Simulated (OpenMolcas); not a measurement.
# doublet [SiH4]+: levels of theory compared

Wanted: a comparison of 6 runs (UHF/STO-3G, U-r2SCAN/STO-3G, UB3LYP/STO-3G, UPBE/STO-3G, UPBE0/STO-3G, ROMP2/STO-3G) of doublet [SiH4]+. 

The results are computed with OpenMolcas 26.06.

1 further run of the same task is left out (set aside as unsound or not needed).

**Experimental background.**

All values here are for the gas-phase molecule and come from reference works, so they suit general comparison rather than fine tests. The Si–H bond length is given as 1.480 ± 0.005 Å [3], with 1.479 Å [1] and 1.481 Å [2] beside it.

The vibrational fundamentals include the symmetric stretch ν₁ (a₁) at 2187.0 cm⁻¹, the antisymmetric stretch ν₃ (t₂) at 2190.6 cm⁻¹ and the bend ν₄ (t₂) at 914.2 cm⁻¹ [7]. Anharmonicity puts the observed stretches roughly 80 cm⁻¹ below harmonic frequencies, far more than the gap between the two.

The standard enthalpy of formation of the gas is 34.3 kJ/mol [4]; another compilation gives 8.2 kcal/mol at 298.15 K [6], which is the same value within rounding. Relative to a static reaction energy from solid silicon and H₂, zero-point motion raises the enthalpy by about 20 kJ/mol, and thermal terms at room temperature lower it by about 10 kJ/mol.

The first ionisation energy is 11.00 ± 0.02 eV [10]. This corresponds to the adiabatic threshold; vertical ionisation lies more than 1 eV higher, because the cation distorts strongly from the tetrahedral shape.

For the Si 2p core level, Rydberg series limits in soft X-ray absorption lie at 107.2 eV (2p₃/₂) and 107.8 eV (2p₁/₂) [9]. The difference of 0.6 eV is the spin-orbit splitting. Photoelectron spectroscopy gives a Si 2p binding energy of 107.1 eV [12], slightly below both limits.

Gas-kinetic measurements give Arrhenius activation energies for hydrogen abstraction. For attack by CF₃ they are 4.9 kcal/mol with SiH₄ and 6.0 kcal/mol with SiD₄; for CH₃ they are 6.9 and 8.2 kcal/mol [8]. Deuteration thus raises the activation energy by 1.1 and 1.3 kcal/mol, in the direction expected from the lower zero-point energy of the Si–D bond. These are fitted rate parameters, not classical barrier heights.

The remaining values are less secure. The bend ν₂ (e) is listed at 974.6 cm⁻¹ [7], a little above the usual value of about 970 cm⁻¹. Stretching frequencies of 2180 cm⁻¹ (symmetric) and 2183 cm⁻¹ (antisymmetric) [1] are old and several cm⁻¹ too low. A formation enthalpy of 30.54 kJ/mol [5] is likewise an older figure, below the now usual 34 kJ/mol. The average dipole polarizability of 5.44 × 10⁻²⁴ cm³ [11] is unusually high, the usual value being about 4.8 × 10⁻²⁴ cm³.

Sources

[1] a printed reference work, on XH stretching frequencies of simple hydrides
[2] a printed reference work, on equilibrium geometries of small hydride molecules
[3] a printed reference work, on bond lengths and angles of inorganic molecules
[4] a printed reference work, on standard thermodynamic data of inorganic substances
[5] a printed reference work, on standard thermochemical data of inorganic and organic substances
[6] a printed reference work, on standard thermochemical properties of inorganic compounds
[7] a printed reference work, on vibrational frequencies of small polyatomic molecules
[8] a printed reference work, on gas-phase hydrogen abstraction by radicals from silanes
[9] a printed reference work, on synchrotron absorption and photoionization spectroscopy of molecules
[10] a printed reference work, on ionisation energies of gas-phase atoms and small molecules
[11] a printed reference work, on average electric dipole polarizabilities of molecules
[12] a printed reference work, on core-level binding energies from photoelectron spectroscopy

This is context; the session makes no direct comparison.

## Step 1: The structure to begin with

[SiH4]+ has 5 atoms, charge +1, and is taken as a doublet. As SMILES of the parent species, `[H][Si]([H])([H])[H]`. Geometry: relaxed at GFN2-xTB. That shape belongs to the parent species and isn't relaxed for this state.

Bond lengths: Si1–H2 1.461 Å, Si1–H3 1.461 Å, Si1–H4 1.461 Å, Si1–H5 1.461 Å. Angles: H2–Si1–H3 109.5°, H2–Si1–H4 109.5°, H2–Si1–H5 109.5°, H3–Si1–H4 109.5°, H3–Si1–H5 109.5°, H4–Si1–H5 109.5°.

## Step 2: The energy at UHF/STO-3G (run 1)

The input, calc.input:

```
&GATEWAY
BasLib
$CurrDir
Coord
5
angstrom
Si       0.000060      -0.000040       0.000090
H        0.011300      -0.019430       1.460880
H        1.373450       0.011260      -0.497760
H       -0.696580       1.196700      -0.465720
H       -0.688230      -1.188490      -0.497490
Basis
STO-3G
Group
NoSym
&SEWARD
&SCF
UHF
Charge
1
Spin
2
Thresholds
1e-10 1e-07 1e-07 1e-05
PrOrbitals
1 1
```

The basis set STO-3G is read from a file made from the Basis Set Exchange's data (not shown).

On the command line:

```bash
$ export MOLCAS_MEM=1860
$ pymolcas calc.input > calc.log
```

Log:

```text
--- Start Module: gateway ---
[...]
--- Stop Module: gateway /rc=_RC_ALL_IS_WELL_ ---
--- Start Module: seward ---
[...]
      Basis functions           13
--- Stop Module: seward /rc=_RC_ALL_IS_WELL_ ---
--- Start Module: scf ---
[...]
       Convergence after  26 Iterations
[...]
::    Total SCF energy                               -287.5152502499
[...]
      Total spin, S                                     0.5044271180
[...]
      Total electronic charge=   17.000000
      Total            charge=    1.000000
[...]
      Dipole Moment (debye):
      Origin of the operator (angstrom)=    0.0001   -0.0000    0.0001
                   X= -9.6836E-01               Y=  1.6644E+00               Z= -6.4691E-01           Total=  2.0314E+00
      Center of Charge (angstrom)
[...]
--- Stop Module: scf /rc=_RC_ALL_IS_WELL_ ---
[...]
```

Run time: 1.8 s. Hardware: 1 thread of Arm Neoverse V2, shared host; peak memory 0.36 GiB.

## Step 3: A single-point energy at U-r2SCAN/STO-3G (run 2)

calc.input, as its differences from that of step 2:

```diff
@@ -1 +1,3 @@
+* H4Si Kohn-Sham DFT
+>>> EXPORT MOLCAS_PRINT=2
 &GATEWAY
@@ -16,2 +18,5 @@
 &SEWARD
+GridInput
+Grid=UltraFine
+End of Grid
 &SCF
@@ -22,2 +27,6 @@
 2
+KSDFT
+2
+1.0 MGGA_X_R2SCAN
+1.0 MGGA_C_R2SCAN
 Thresholds
```

The basis set STO-3G is read from a file made from the Basis Set Exchange's data (not shown).

On the command line:

```bash
$ export MOLCAS_MEM=1860
$ pymolcas calc.input > calc.log
```

Log:

```text
--- Start Module: gateway ---
[...]
--- Stop Module: gateway /rc=_RC_ALL_IS_WELL_ ---
--- Start Module: seward ---
[...]
      Basis functions           13
--- Stop Module: seward /rc=_RC_ALL_IS_WELL_ ---
--- Start Module: scf ---
[...]
       Convergence after  38 Iterations
[...]
::    Total KS-DFT energy                            -288.0735768499
[...]
      Total spin, S                                     0.5021906067
[...]
      Total electronic charge=   17.000000
      Total            charge=    1.000000
[...]
      Dipole Moment (debye):
      Origin of the operator (angstrom)=    0.0001   -0.0000    0.0001
                   X=  4.1167E-04               Y=  1.9681E-03               Z=  2.1649E-04           Total=  2.0223E-03
      Center of Charge (angstrom)
[...]
--- Stop Module: scf /rc=_RC_ALL_IS_WELL_ ---
[...]
```

It took 17 s on 1 thread of Arm Neoverse V2, shared host; peak memory 0.37 GiB.

Runs 3 to 5 aren't shown in full; the table further down has their settings and results.

## Step 4: A single-point energy at ROMP2/STO-3G (run 6)

The input, calc.input:

```
&GATEWAY
  BasLib=$CurrDir
  Coord
  5
  angstrom
  Si       0.000060      -0.000040       0.000090
  H        0.011300      -0.019430       1.460880
  H        1.373450       0.011260      -0.497760
  H       -0.696580       1.196700      -0.465720
  H       -0.688230      -1.188490      -0.497490
  Basis=STO-3G
  Group=NoSym

&SEWARD

&SCF
  UHF
  Charge=1
  Spin=2
  Thresholds=1e-10 1e-07 1e-07 1e-05
  PrOrbitals=1 1

&RASSCF
  FileOrb=$Project.UnaOrb
  Spin=2
  Nactel=1 0 0
  Inactive=8
  Ras2=1
  OutOrbitals=Canonical
  OrbListing=Nothing

&CASPT2
  IPEA=0.0
  Frozen=5
```

The basis set STO-3G is read from a file made from the Basis Set Exchange's data (not shown).

On the command line:

```bash
$ export MOLCAS_MEM=1860
$ pymolcas calc.input > calc.log
```

Log:

```text
--- Start Module: gateway ---
[...]
--- Stop Module: gateway /rc=_RC_ALL_IS_WELL_ ---
[...]
      Basis functions           13
[...]
       Convergence after  26 Iterations
[...]
::    Total SCF energy                               -287.5152502499
[...]
      Total spin, S                                     0.5044271180
[...]
--- Start Module: rasscf ---
[...]
      Number of active orbitals                  1
[...]
      Spin quantum number                      0.5
[...]
      Active orbitals                            1
[...]
      Number of CSFs                             1
[...]
      Number of root(s) required                 1
[...]
      Convergence after  8 iterations
[...]
      printout of CI-coefficients larger than  0.05 for root  1
      energy=    -287.512831
      conf/sym  1     Coeff  Weight
             1  u   1.00000 1.00000
      Natural orbitals and occupation numbers for root  1
      sym 1:   1.000000
      ************************************************************************************************************************
      *                                                    Final results                                                     *
[...]
::    RASSCF root number  1 Total energy:   -287.51283052
[...]
      Total electronic charge=   17.000000
      Total            charge=    1.000000
[...]
      Dipole Moment (debye):
      Origin of the operator (angstrom)=    0.0001   -0.0000    0.0001
                   X= -1.0278E+00               Y=  1.7664E+00               Z= -6.8677E-01           Total=  2.1559E+00
      Center of Charge (angstrom)
[...]
--- Stop Module: rasscf /rc=_RC_ALL_IS_WELL_ ---
--- Start Module: caspt2 ---
[...]
      E2 (Variational):          -0.0431050484
      Total energy:            -287.5559355661
[...]
      Reference weight:           0.97574
[...]
::    CASPT2 Root  1     Total energy:   -287.55593557
[...]
```

Run time: 2.6 s. Hardware: 1 thread of Arm Neoverse V2, shared host; peak memory 0.37 GiB.

## Step 5: The series

| run | level | integration grid | frozen core orbitals | energy (Eh) | HOMO energy (eV) | LUMO energy (eV) | ⟨S²⟩ | wall time |
| --- | --- | --- | --- | --- | --- | --- | --- | --- |
| 1 | UHF/STO-3G | – | – | -287.515250 | -19.29 | -10.15 | 0.759 | 1.8 s |
| 2 | U-r2SCAN/STO-3G | UltraFine | – | -288.073577 | -15.87 | -15.53 | 0.754 | 17 s |
| 3 | UB3LYP/STO-3G | UltraFine | – | -288.107197 | -16.56 | -14.96 | 0.755 | 9 s |
| 4 | UPBE/STO-3G | UltraFine | – | -287.931263 | -15.63 | -15.52 | 0.752 | 18 s |
| 5 | UPBE0/STO-3G | UltraFine | – | -287.972171 | -16.68 | -14.66 | 0.755 | 7.8 s |
| 6 | ROMP2/STO-3G | – | 5 | -287.555936 | – | – | – | 2.6 s |

## Step 6: Outcome

| quantity | value |
| --- | --- |
| run 6: total energy | -287.55594 Eh |

Totals of different functionals can't be ranked against each other. In runs 1, 2, 3, 4, 5, 6 the basis is minimal, so the values are rough. All runs together took 56 s, the longest 18 s.
